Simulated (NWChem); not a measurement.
# KCl (SMILES [Cl][K]) at 6 levels

We compute a comparison of 6 runs (HF/3-21G, PBE0/3-21G, B3LYP/def2-TZVPPD, PBE/def2-TZVPPD, PBE0/def2-TZVPPD, CCSD(T)/def2-TZVPPD) of KCl. 

The calculation is run with NWChem 7.3.0.

6 further runs of the same task are left out: 6 set aside as unsound or not needed. Runs told in other sessions of the task aren't counted.

**Experimental background.**

The values below come from reference works and describe the KCl monomer, not the dimer that also occurs in the vapour, nor the solid.

Thermochemistry gives the enthalpy of formation from the elements as −214.7 ± 0.4 kJ/mol at 298 K and −212.9 ± 0.4 kJ/mol at 0 K [2]. An older compilation has −215.9 kJ/mol [1]. For the bond energy, compiled thermochemical data give 101.5 kcal/mol at 298 K, for dissociation into gaseous K and Cl atoms [4]. The same figure appears elsewhere [5], beside an experimental bond energy of 101.7 kcal/mol [6]. To turn the 298 K value into a static well depth, one subtracts roughly 0.6 kcal/mol of thermal enthalpy and adds roughly 0.4 kcal/mol of zero-point energy, and a calculation without spin-orbit coupling gives a depth greater by a further 0.8 kcal/mol or so, because it misses the lowering of the chlorine atom's ground level.

Measurements of molecular geometry give an equilibrium distance of 266.7 pm for K³⁵Cl [7], also quoted as 0.267 nm [8].

Vibrational measurements place the stretch of K³⁵Cl at 279.8 cm⁻¹, labelled a fundamental [7]. The number is probably the harmonic constant instead, and is best compared with a computed harmonic wavenumber.

Measurements of the electric dipole moment give 34.28 × 10⁻³⁰ C m for K³⁵Cl [7]; other entries are 10.27 D [9] and 10.3 D [10]. Converted to the same unit, the three agree to about 0.01 D once rounding is allowed for.

Nuclear quadrupole coupling at ³⁵Cl has a magnitude of only 0.04 MHz [11], an old value given to one figure. It is tiny beside the coupling of covalently bound chlorine, as expected for a nearly spherical chloride ion.

Ionisation and electron-attachment energetics give a first ionisation energy of 8.0 ± 0.4 eV, marked as less certain [2], and an electron affinity of 0.582 ± 0.01 eV [3]. The former is thus much the looser constraint on a calculation.

Sources

[1] a printed reference work, on thermodynamic formation data of inorganic substances
[2] a printed reference work, on gas-phase ionization energies and ion thermochemistry of chlorine compounds
[3] a printed reference work, on electron affinities of molecules and radicals
[4] a printed reference work, on bond dissociation energies of gaseous molecules
[5] a printed reference work, on lone pairs, electronegativity and diatomic bond energies
[6] a printed reference work, on polar covalence and bond energies of gaseous halides
[7] a printed reference work, on ionic bonding in gas-phase alkali halide molecules
[8] a printed reference work, on ionic bonding in diatomic molecules
[9] a printed reference work, on bond lengths and dipole moments of small molecules
[10] a printed reference work, on intermolecular forces, dipole moments and molecular polarizabilities
[11] a printed reference work, on nuclear quadrupole coupling in diatomic halides

The runs below aren't set against these values.

## (1) The structure to begin with

The species is KCl (2 atoms), meant as a singlet with charge 0. As SMILES, `[Cl][K]`. The shape is that of a PBE0-D4/def2-TZVP optimisation.

Bond lengths: Cl1–K2 2.684 Å.

## (2) Energy and gradient at HF/3-21G (run 1)

The input, a.nw:

```
start a
title "ClK gradient"
memory 2200 mb

geometry units angstrom noautosym nocenter noautoz
  Cl       1.142550      -0.405560       0.575750
  K       -1.142550       0.405560      -0.575750
end

basis "ao basis" spherical bse
  * library 3-21G
end

scf
  singlet
  rhf
  thresh 1e-08
  maxiter 80
  print medium
end

task scf gradient
```

Run with:

```bash
$ nwchem a.nw > a.out
```

Output:

```text
[...]
  functions       =    30
[...]
  wavefunction    = RHF
[...]
         Total SCF energy =  -1053.539617518919
      One-electron energy =  -1583.382636287478
      Two-electron energy =    466.167847602584
 Nuclear repulsion energy =     63.675171165975
        Time for solution =      0.3s
[...]
                         RHF ENERGY GRADIENTS
    atom               coordinates                        gradient
                 x          y          z           x          y          z
   1 Cl      2.159106  -0.766397   1.088010   -0.013511   0.004796  -0.006808
   2 K      -2.159106   0.766397  -1.088010    0.013511  -0.004796   0.006808
[...]
```

Wall time 1 s (1 thread of Intel Xeon 6975P-C (Granite Rapids), shared host); peak memory 0.099 GiB.

## (3) Energy and forces at PBE0/3-21G (run 2)

The input, nw.xyz:

```xyz
2
ClK gradient
Cl     1.142550    -0.405560     0.575750
K     -1.142550     0.405560    -0.575750
```

The input, nw.nw:

```
start nw
title "ClK gradient"
memory total 2200 mb
geometry noautosym nocenter noautoz
 load nw.xyz
end
basis spherical bse
 Cl library 3-21G
 K library 3-21G
end
dft
 xc pbe0
 grid xfine
 convergence energy 1e-08
 iterations 100
 mulliken
end
task dft gradient
```

Run with:

```bash
$ nwchem nw.nw > nw.out
```

Output:

```text
[...]
          Wavefunction type:  closed shell.
          No. of atoms     :     2
          No. of electrons :    36
[...]
          Charge           :     0
          Spin multiplicity:     1
[...]
          AO basis - number of functions:    30
[...]
              XC Information
              --------------
                         PBE0 Method XC Functional
                     Hartree-Fock (Exact) Exchange  0.250
          PerdewBurkeErnzerhof Exchange Functional  0.750
            Perdew 1991 LDA Correlation Functional  1.000 local
           PerdewBurkeErnz. Correlation Functional  1.000 non-local
[...]
 d= 0,ls=0.0,diis     1  -1054.6153907587 -1.12D+03  3.45D-02  2.32D-01     0.3
[...]
 d= 0,ls=0.0,diis     7  -1054.6445637409 -7.28D-11  1.35D-07  1.28D-12     1.1
         Total DFT energy =    -1054.644563740935
      One electron energy =    -1583.258728235674
           Coulomb energy =      526.341916658609
    Exchange-Corr. energy =      -61.402923329846
 Nuclear repulsion energy =       63.675171165975
[...]
      Total Density - Mulliken Population Analysis
     ---------------------------------------------
    Atom       Charge   Shell Charges
 -----------   ------   -------------------------------------------------------
    1 Cl  17    17.81   2.00  1.95  5.90  1.10  3.00  0.95  2.91
    2 K   19    18.19   2.00  2.00  6.00  2.00  5.93  0.11  0.18 -0.02 -0.00
[...]
  wavefunction    = closed shell
                         DFT ENERGY GRADIENTS
    atom               coordinates                        gradient
                 x          y          z           x          y          z
   1 Cl      2.159106  -0.766397   1.088010   -0.008553   0.003036  -0.004310
   2 K      -2.159106   0.766397  -1.088010    0.008553  -0.003036   0.004310
[...]
```

Run time: 1.9 s. Hardware: 1 thread of Intel Xeon 6975P-C (Granite Rapids), shared host; peak memory 0.11 GiB.

Runs 3 to 5 aren't shown in full; the table further down has their settings and results.

## (4) The energy at CCSD(T)/def2-TZVPPD (run 6)

The input, clk.nw:

```
start clk
title "ClK"
memory total 2200 mb
charge 0

geometry units angstroms noautosym nocenter noautoz
  Cl       1.142550      -0.405560       0.575750
  K       -1.142550       0.405560      -0.575750
end

basis spherical bse
  * library def2-TZVPPD
end

scf
  thresh 1e-08
  maxiter 80
  noprint "final vectors analysis"
end

ccsd
  freeze core 10
  maxiter 60
end

task ccsd(t)
```

Run with:

```bash
$ nwchem clk.nw > clk.out
```

Output:

```text
[...]
  functions       =    87
[...]
  wavefunction    = RHF
[...]
         Total SCF energy =  -1058.748363221882
      One-electron energy =  -1589.103453672348
      Two-electron energy =    466.679919284490
 Nuclear repulsion energy =     63.675171165975
        Time for solution =      7.5s
[...]
 Total MP2 energy:          -1059.107881881180447
[...]
             energy      energy      error      ampl     ampl      Block
                                                time     time      time
[...]
 Total CCSD energy:          -1059.134431485609184
[...]
 Total CCSD+T(CCSD) energy:          -1059.145431780225181
[...]
 Total CCSD(T) energy:               -1059.145353129107889
[...]
```

It took 60 s on 1 thread of Intel Xeon 6975P-C (Granite Rapids), shared host; peak memory 0.19 GiB.

## (5) Overview of the runs

| run | level | iteration cap | module | energy (Eh) | dipole moment (D) of the reference | largest force (eV/Å) | wall time |
| --- | --- | --- | --- | --- | --- | --- | --- |
| 1 | HF/3-21G | 80 | scf | -1053.539618 | 12.06 | 0.816 | 1 s |
| 2 | PBE0/3-21G | 100 | dft | -1054.644564 | 11.43 | 0.517 | 1.9 s |
| 3 | B3LYP/def2-TZVPPD | 100 | dft | -1060.246571 | 10.23 | 0.151 | 11 s |
| 4 | PBE/def2-TZVPPD | 100 | dft | -1059.806990 | 10.03 | 0.083 | 14 s |
| 5 | PBE0/def2-TZVPPD | 100 | dft | -1059.892953 | 10.29 | 0.051 | 12 s |
| 6 | CCSD(T)/def2-TZVPPD | 80 | ccsd(t) | -1059.145353 | – | – | 60 s |

## (6) What came out

```
                                           quantity           value
                                run 6: total energy  -1059.14535 Eh
run 6: correlation energy (10 core orbitals frozen)      -397.0 mEh
                              run 6: (T) correction      -10.92 mEh
```

**Reading.** Over runs 1, 2, 3, 4, 5 the dipole moment (its size) runs from 10.03 D (PBE/def2-TZVPPD) to 12.06 D (HF/3-21G). The two ends differ in method and basis. Over runs 1, 2, 4 the HOMO–LUMO gap runs from 2.96 eV (PBE/def2-TZVPPD) to 8.11 eV (HF/3-21G). Totals of different functionals can't be ranked against each other. All runs together took 100 s, the longest 60 s.
